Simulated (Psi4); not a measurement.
**BrF (bromine fluoride) at TPSS/cc-pV5Z (density fitting with def2-universal-jkfit, sweep point 4)**

What is the vertical singlet–triplet gap of BrF (bromine fluoride) at TPSS/cc-pV5Z (density fitting with def2-universal-jkfit, sweep point 4)? 

Program for the calculation: Psi4 1.11.

**Experimental background.**

All values here are compiled ones for gaseous BrF, better suited to checking a calculation broadly than to fine tests.

The bond length is given as 1.76 Å, mainly from molecular spectroscopy [4], and as 1.7556 Å [5]. The second is an older value, slightly below the usual equilibrium length of 1.76 Å, so its last two digits should carry little weight.

The bond dissociation energy is 59.4 kcal/mol at 298 K [9]. The same figure recurs elsewhere [10][11] and counts once; it is old, and some later compilations give more. A static calculation without spin-orbit coupling should come out roughly 4 kcal/mol higher, mostly because of the splitting in atomic bromine. Zero-point energy, about 1 kcal/mol, is nearly cancelled by the thermal correction to 298 K.

The formation enthalpy is −58.6 kJ/mol at 298.15 K [1], −12.1 ± 0.4 kcal/mol (about −51 kJ/mol) at 0 K [3], and −93.8 kJ/mol in another compilation [2]. The first two agree once the heat content of the elements, chiefly condensed bromine, is allowed for. Combined with the enthalpies of the gaseous atoms, −58.6 kJ/mol also reproduces the dissociation energy above, whereas −93.8 kJ/mol would require a bond stronger by some 35 kJ/mol and is doubtful.

The dipole moment is listed as 1.42 D [6] and 1.29 D [7]. The lower figure is an old microwave value, and later measurements support the higher.

The ⁷⁹Br quadrupole coupling is 1089.0 MHz in magnitude [8], an old value that tests the size of the computed field gradient but not its sign.

Sources

[1] a printed reference work, on standard electrode potentials and thermochemical data tables
[2] a printed reference work, on standard thermodynamic properties of inorganic substances
[3] a printed reference work, on enthalpies of formation of small gas molecules
[4] a printed reference work, on bond energies and bond lengths of simple molecules
[5] a printed reference work, on bond force constants and lengths of diatomic molecules
[6] a printed reference work, on molecular shape, bond polarity and dipole moments
[7] a printed reference work, on preparation and properties of halogen fluorides
[8] a printed reference work, on nuclear quadrupole coupling in diatomic halides
[9] a printed reference work, on bond dissociation energies of gaseous molecules
[10] a printed reference work, on lone pairs, electronegativity and diatomic bond energies
[11] a printed reference work, on thermodynamic properties of gaseous interhalogen compounds

This is context; the session makes no direct comparison.

**1. The structure to begin with**

BrF has 2 atoms, charge 0, and is taken as a singlet. SMILES: `FBr`. The coordinates come from a PBE0-D4/def2-TZVP relaxation.

Bond lengths: F1–Br2 1.754 Å.

**2. The energy at TPSS/cc-pV5Z (density fitting with def2-universal-jkfit, sweep point 4)**

input.in reads:

```
memory 1600 MB

molecule {
  F      0.000000     0.000000     0.023210
  Br     0.000000     0.000000     1.776730
  symmetry c1
}

set basis cc-pV5Z
set puream true
set scf_type df
set dft_radial_points 99
set dft_spherical_points 590
set df_basis_scf def2-universal-jkfit

E = energy("tpss")
```

On the command line:

```
$ psi4 input.in input.out -n 1
```

input.out:

```text
[...]
  Running in c1 symmetry.
[...]
  Nuclear repulsion =   95.060690132447888
[...]
  Multiplicity = 1
[...]
  Nalpha       = 22
  Nbeta        = 22
[...]
    Number of basis functions: 195
[...]
   @DF-RKS iter   1: -2673.51360339693611   -1.12191e+00   1.17786e-02 DIIS/ADIIS
[...]
   @DF-RKS iter   8: -2673.95781102082219   -3.06361e-07   2.80575e-07 DIIS
[...]
    Orbital Energies [Eh]
    ---------------------
    Doubly Occupied:
       1A   -481.775878     2A    -61.988829     3A    -55.826882
       4A    -55.818540     5A    -55.818540     6A    -24.443036
       7A     -8.538596     8A     -6.391144     9A     -6.366864
      10A     -6.366864    11A     -2.554723    12A     -2.548643
      13A     -2.548643    14A     -2.530667    15A     -2.530667
      16A     -1.141521    17A     -0.740487    18A     -0.473696
      19A     -0.413704    20A     -0.413704    21A     -0.276809
      22A     -0.276809
[...]
  @DF-RKS Final Energy: -2673.95781102082219
   => Energetics <=
    Nuclear Repulsion Energy =             95.0606901324478883
    One-Electron Energy =               -3909.5890672362284022
    Two-Electron Energy =                1242.2281012580774586
    DFT Exchange-Correlation Energy =    -101.6575351751189942
    Empirical Dispersion Energy =           0.0000000000000000
    VV10 Nonlocal Energy =                  0.0000000000000000
    Total Energy =                      -2673.9578110208221915
[...]
 Multipole Moments:
 ------------------------------------------------------------------------------------
     Multipole            Electronic (a.u.)      Nuclear  (a.u.)        Total (a.u.)
 ------------------------------------------------------------------------------------
 L = 1.  Multiply by 2.5417464519 to convert [e a0] to [Debye]
 Dipole X            :          0.0000000            0.0000000            0.0000000
 Dipole Y            :          0.0000000            0.0000000            0.0000000
 Dipole Z            :          1.9945869           -1.5337389            0.4608480
 Magnitude           :                                                    0.4608480
[...]
```

Run time: 41 s. Hardware: 1 thread of Intel Xeon at 2.70GHz, shared host; peak memory 1.9 GiB.

**3. The triplet**

job.dat reads:

```
memory 1.6 GB

molecule system {
  0 3
  F      0.000000     0.000000     0.023210
  Br     0.000000     0.000000     1.776730
  units angstrom
  symmetry c1
}

set basis cc-pV5Z
set reference uks
set puream true
set scf_type df
set dft_radial_points 99
set dft_spherical_points 590
set maxiter 100
set df_basis_scf def2-universal-jkfit

E, wfn = energy("tpss", return_wfn=True)
```

On the command line:

```
$ psi4 job.dat job.out -n 1
```

job.out:

```text
[...]
  Running in c1 symmetry.
[...]
  Nuclear repulsion =   95.060690132447888
[...]
  Multiplicity = 3
[...]
  Nalpha       = 23
  Nbeta        = 21
[...]
    Number of basis functions: 195
[...]
   @DF-UKS iter   1: -2673.41333186325983   -1.02164e+00   1.17741e-02 ADIIS/DIIS
[...]
   @DF-UKS iter   9: -2673.86387054218085   -6.78441e-07   6.63951e-07 DIIS
[...]
   @S^2 Observed:                2.003690624E+00
[...]
    Orbital Energies [Eh]
    ---------------------
    Alpha Occupied:
       1A   -481.785251     2A    -61.996784     3A    -55.832713
       4A    -55.831467     5A    -55.826178     6A    -24.423935
       7A     -8.548658     8A     -6.392099     9A     -6.389505
      10A     -6.374759    11A     -2.562285    12A     -2.561912
      13A     -2.550903    14A     -2.548910    15A     -2.545835
      16A     -1.141390    17A     -0.769786    18A     -0.480751
      19A     -0.435975    20A     -0.409325    21A     -0.324560
      22A     -0.287858    23A     -0.183797
    Alpha Virtual:
      24A      0.077268    25A      0.100780    26A      0.111265
[...]
  @DF-UKS Final Energy: -2673.86387054218085
   => Energetics <=
    Nuclear Repulsion Energy =             95.0606901324478883
    One-Electron Energy =               -3909.3623645316656621
    Two-Electron Energy =                1242.1171367948795705
    DFT Exchange-Correlation Energy =    -101.6793329378424460
    Empirical Dispersion Energy =           0.0000000000000000
    VV10 Nonlocal Energy =                  0.0000000000000000
    Total Energy =                      -2673.8638705421808481
[...]
 Multipole Moments:
 ------------------------------------------------------------------------------------
     Multipole            Electronic (a.u.)      Nuclear  (a.u.)        Total (a.u.)
 ------------------------------------------------------------------------------------
 L = 1.  Multiply by 2.5417464519 to convert [e a0] to [Debye]
 Dipole X            :          0.0000000            0.0000000            0.0000000
 Dipole Y            :          0.0000000            0.0000000            0.0000000
 Dipole Z            :          1.9306540           -1.5337389            0.3969151
 Magnitude           :                                                    0.3969151
[...]
```

It took 61 s on 1 thread of Intel Xeon at 2.70GHz, shared host; peak memory 1.9 GiB.

**4. Results**

At TPSS/cc-pV5Z (density fitting with def2-universal-jkfit, sweep point 4):

| quantity | value |
| --- | --- |
| singlet: total energy | -2673.95781 Eh |
| singlet: dipole moment | 1.17 D |
| singlet: HOMO energy | -7.53 eV |
| singlet: LUMO energy | -4.40 eV |
| singlet: HOMO–LUMO gap | 3.13 eV |
| triplet: total energy | -2673.86387 Eh |
| triplet: dipole moment | 1.01 D |
| triplet: HOMO energy (highest over α and β) | -5.00 eV |
| triplet: ⟨S²⟩ | 2.004 |
| vertical energy of the triplet above the singlet | 2.556 eV |

In words: At this shape the triplet lies 2.56 eV (59 kcal/mol) above the singlet.
